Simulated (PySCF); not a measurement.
**GeH4 (SMILES [H][Ge]([H])([H])[H]) at 6 levels**

Aim: a comparison of 6 runs (M06-2X/STO-6G, PBE0/STO-6G, r2SCAN/STO-6G, MP2/STO-6G, CCSDT/STO-6G, FCI/STO-6G) of GeH4. The job is set up through a Python script.

Program for the calculation: PySCF 2.14.0.

2 further runs of the same task are left out: 2 set aside as unsound or not needed.

**Experimental background.**

All the values below are taken from reference works and serve as general checks on a calculation rather than fine tests.

The Ge-H bond length of the tetrahedral molecule is given as 1.5251 Å, from infrared and Raman spectroscopy [2], and as 1.527 Å [1]. The two differ by about 0.002 Å, so either can serve as the reference for a computed geometry.

The fundamentals from vibrational spectroscopy are ν1 (a1) at 2106 cm⁻¹, ν2 (e) at 930.9 cm⁻¹, ν3 (t2) at 2113.6 cm⁻¹ and ν4 (t2) at 819.3 cm⁻¹ [3]. The antisymmetric stretch is also listed at 2114 cm⁻¹ [1]. In these older values the two stretches lie about 8 cm⁻¹ apart; later high-resolution work puts them closer still, within roughly 1 cm⁻¹, so their order is a poor test of a harmonic calculation. Against a static calculation, zero-point motion lengthens the bond by roughly 0.01 Å, and anharmonicity lowers the stretching fundamentals by roughly 80 cm⁻¹ from their harmonic values.

Soft X-ray absorption shows Ge 3p excitation lines at 124.7 and 129.7 eV [4]. These compare with energies of core-excited states, not with ground-state orbital energies.

The ⁷³Ge NMR shift is −283.7 ppm relative to Me4Ge [5], probably measured in the liquid or in solution rather than in the gas, so it is only a rough guide for the free molecule; a computed counterpart needs the shielding of both molecules at the same level of theory.

Two energies call for caution. The proton affinity, for formation of GeH5⁺, is 166.2 kcal/mol from work of 1980 [6]; it is tied to the scale of its time, and the later scale is higher. The first ionisation potential is listed as 11.33 eV [6], an old onset value well above the adiabatic threshold of about 10.5 eV from later photoionisation work, and it is not a sound reference for an adiabatic calculation.

Sources

[1] a printed reference work, on XH stretching frequencies of simple hydrides
[2] a printed reference work, on gas-phase molecular structures, bond lengths and angles
[3] a printed reference work, on vibrational frequencies of small polyatomic molecules
[4] a printed reference work, on synchrotron absorption and photoionization spectroscopy of molecules
[5] a printed reference work, on NMR chemical shifts of germanium, tin and lead
[6] a printed reference work, on gas-phase ion energetics and ionization potentials

This is context; the session makes no direct comparison.

## Step 1: The molecule

GeH4: 5 atoms, total charge 0, spin state singlet. SMILES: `[H][Ge]([H])([H])[H]`. Geometry: a GFN2-xTB relaxation, a rough one for these elements and not checked as a minimum.

Bond lengths: Ge1–H2 1.482 Å, Ge1–H3 1.483 Å, Ge1–H4 1.482 Å, Ge1–H5 1.483 Å. Angles: H2–Ge1–H3 109.4°, H2–Ge1–H4 109.5°, H2–Ge1–H5 109.5°, H3–Ge1–H4 109.6°, H3–Ge1–H5 109.5°, H4–Ge1–H5 109.4°.

## Step 2: The energy at M06-2X/STO-6G (run 1)

job.py

```python
from pyscf import gto, dft

mol = gto.Mole()
mol.atom = '''
Ge   0.000120   0.000440  -0.000220
H    0.011480  -0.018150   1.481920
H    1.394900   0.010030  -0.503500
H   -0.707610   1.213950  -0.473620
H   -0.698890  -1.206270  -0.504580
'''
mol.basis = 'sto-6g'
mol.verbose = 3
mol.max_memory = 1860
mol.spin = 0
mol.build()

mf = dft.RKS(mol)
mf.xc = 'm06-2x'
mf.conv_tol = 1e-10
mf.grids.level = 5
mf.kernel()
if not mf.converged:
    mf = mf.newton().run(mf.mo_coeff, mf.mo_occ)

e_final = mf.e_tot
print('Final energy', e_final)
```

Launch:

```bash
$ OMP_NUM_THREADS=1 python job.py
```

The program printed:

```text
converged SCF energy = -2067.97122964508
Final energy -2067.971229645085
```

Run time: 7.5 s. Hardware: 1 thread of Arm Neoverse V1, shared host; peak memory 0.21 GiB.

## Step 3: A single-point energy at PBE0/STO-6G (run 2)

run.py

```python
from pyscf import gto, dft

system = gto.M(
    atom=[
    ('Ge', (0.000120, 0.000440, -0.000220)),
    ('H', (0.011480, -0.018150, 1.481920)),
    ('H', (1.394900, 0.010030, -0.503500)),
    ('H', (-0.707610, 1.213950, -0.473620)),
    ('H', (-0.698890, -1.206270, -0.504580)),
],
    verbose=3,
    spin=0,
    charge=0,
    basis='sto-6g',
    max_memory=1860,
)

mf = dft.RKS(system)
mf.xc = 'pbe0'
mf.grids.level = 5
mf.conv_tol = 1e-10
mf.kernel()
if not mf.converged:
    mf = mf.newton().run(mf.mo_coeff, mf.mo_occ)

e_final = mf.e_tot
print('E = %.10f Eh' % e_final)
```

Launch:

```bash
$ OMP_NUM_THREADS=1 python run.py
```

The program printed:

```text
converged SCF energy = -2067.82973443855
E = -2067.8297344385 Eh
```

It took 4.5 s on 1 thread of Arm Neoverse V1, shared host; peak memory 0.21 GiB.

Runs 3 to 4 aren't shown in full; the table further down has their settings and results.

## Step 4: A single-point energy at CCSDT/STO-6G (run 5)

job.py

```python
# GeH4
from pyscf import gto, cc

molecule = gto.M(
    atom=[
    ('Ge', (0.000120, 0.000440, -0.000220)),
    ('H', (0.011480, -0.018150, 1.481920)),
    ('H', (1.394900, 0.010030, -0.503500)),
    ('H', (-0.707610, 1.213950, -0.473620)),
    ('H', (-0.698890, -1.206270, -0.504580)),
],
    spin=0,
    basis='sto-6g',
    max_memory=1860,
    verbose=4,
)

hf = molecule.RHF()
hf.conv_tol = 1e-10
hf.kernel()
if not hf.converged:
    hf = hf.newton().run(hf.mo_coeff, hf.mo_occ)

mycc = cc.CCSDT(hf, frozen=9)
mycc.kernel()
e_final = mycc.e_tot
print('E = %.10f Eh' % e_final)
```

Launch:

```bash
$ OMP_NUM_THREADS=1 python job.py
```

The program printed:

```text
PySCF version 2.14.0

[... 53 lines left out ...]
converged SCF energy = -2066.62779648885
[... 16 lines left out ...]
WARN: A large `blksize` is being used, which may cause large memory consumption
[... 12 lines left out ...]
Init t2, MP2 energy = -2066.670282881188  E_corr(MP2) -0.042486392336
[... 11 lines left out ...]
RCCSDT converged
[... 3 lines left out ...]
E = -2066.6913883575 Eh
```

Wall time 1.9 s (1 thread of Arm Neoverse V1, shared host); peak memory 0.12 GiB.

## Step 5: A single-point energy at FCI/STO-6G (run 6)

job.py

```python
from pyscf import gto, mcscf
from pyscf import fci

mol = gto.M(
    atom='''
Ge     0.000120     0.000440    -0.000220
H      0.011480    -0.018150     1.481920
H      1.394900     0.010030    -0.503500
H     -0.707610     1.213950    -0.473620
H     -0.698890    -1.206270    -0.504580
''',
    charge=0,
    spin=0,
    max_memory=1860,
    basis='sto-6g',
    verbose=4,
)

mf = mol.RHF()
mf.conv_tol = 1e-10
mf.kernel()
if not mf.converged:
    mf = mf.newton().run(mf.mo_coeff, mf.mo_occ)

cas = mcscf.CASCI(mf, mf.mo_coeff.shape[-1] - 9, (mol.nelec[0] - 9, mol.nelec[1] - 9))  # full CI above the frozen core
cas.fcisolver = fci.direct_spin0.FCI(mol)  # even spin states alone
cas.kernel()
print('<S^2> = %.4f' % cas.fcisolver.spin_square(cas.ci, cas.ncas, cas.nelecas)[0])
e_tot = cas.e_tot
print(f'total energy: {e_tot:.8f} hartree')
```

Launch:

```bash
$ OMP_NUM_THREADS=1 python job.py
```

The program printed:

```text
PySCF version 2.14.0

[... 53 lines left out ...]
converged SCF energy = -2066.62779648885
[... 1 line left out ...]
******** <class 'pyscf.mcscf.casci.CASCI'> ********
CAS (9e+9e, 13o), ncore = 9, nvir = 0
natorb = False
canonicalization = True
sorting_mo_energy = False
******** <class 'pyscf.fci.direct_spin0.FCISolver'> ********
max. cycles = 100
conv_tol = 1e-10
davidson only = False
linear dependence = 1e-14
level shift = 0.001
max iter space = 12
nroots = 1
pspace_size = 400
spin = None
Density matrix diagonal elements [1.98764266 1.99748259 1.99724635 1.99652173 1.99994622 1.99994581
 1.97551209 1.97549885 1.97547358 0.02238753 0.02236287 0.02232818
 0.02765154]
CASCI converged
CASCI E = -2066.69141623314  E(CI) = -114.850975339516  S^2 = 0.0000000
<S^2> = 0.0000
total energy: -2066.69141623 hartree
```

Wall time 7.2 s (1 thread of Arm Neoverse V1, shared host); peak memory 0.21 GiB.

## Step 6: Overview of the runs

```
run          level  integration grid  frozen core orbitals   energy (Eh)  dipole moment (D) of the reference  HOMO energy (eV)  LUMO energy (eV)  wall time
  1  M06-2X/STO-6G                 5                     –  -2067.971230                                0.00             -9.15             10.09      7.5 s
  2    PBE0/STO-6G                 5                     –  -2067.829734                                0.00             -6.39              9.23      4.5 s
  3  r2SCAN/STO-6G                 5                     –  -2068.141696                                0.00             -3.89              8.19      3.9 s
  4     MP2/STO-6G                 –                     9  -2066.670283                                0.00            -11.61             14.44      1.3 s
  5   CCSDT/STO-6G                 –                     9  -2066.691388                                0.00            -11.61             14.44      1.9 s
  6     FCI/STO-6G                 –                     9  -2066.691416                                0.00            -11.61             14.44      7.2 s
```

## Step 7: Results

```
                                          quantity           value
                               run 6: total energy  -2066.69142 Eh
       run 6: dipole moment (Hartree–Fock density)          0.00 D
        run 6: HOMO energy (Hartree–Fock orbitals)       -11.61 eV
        run 6: LUMO energy (Hartree–Fock orbitals)        14.44 eV
      run 6: HOMO–LUMO gap (Hartree–Fock orbitals)        26.04 eV
run 6: correlation energy (9 core orbitals frozen)       -63.6 mEh
```

**Reading.** Against full CI in this basis: MP2 +21.1 mEh; CCSDT +0.0 mEh. Over runs 1, 2, 3 the HOMO–LUMO gap runs from 12.08 eV (r2SCAN/STO-6G) to 19.24 eV (M06-2X/STO-6G). Totals of different functionals can't be ranked against each other. In runs 1, 2, 3, 4, 5, 6 the basis is minimal, so the values are rough. All runs together took 26 s, the longest 7.5 s.
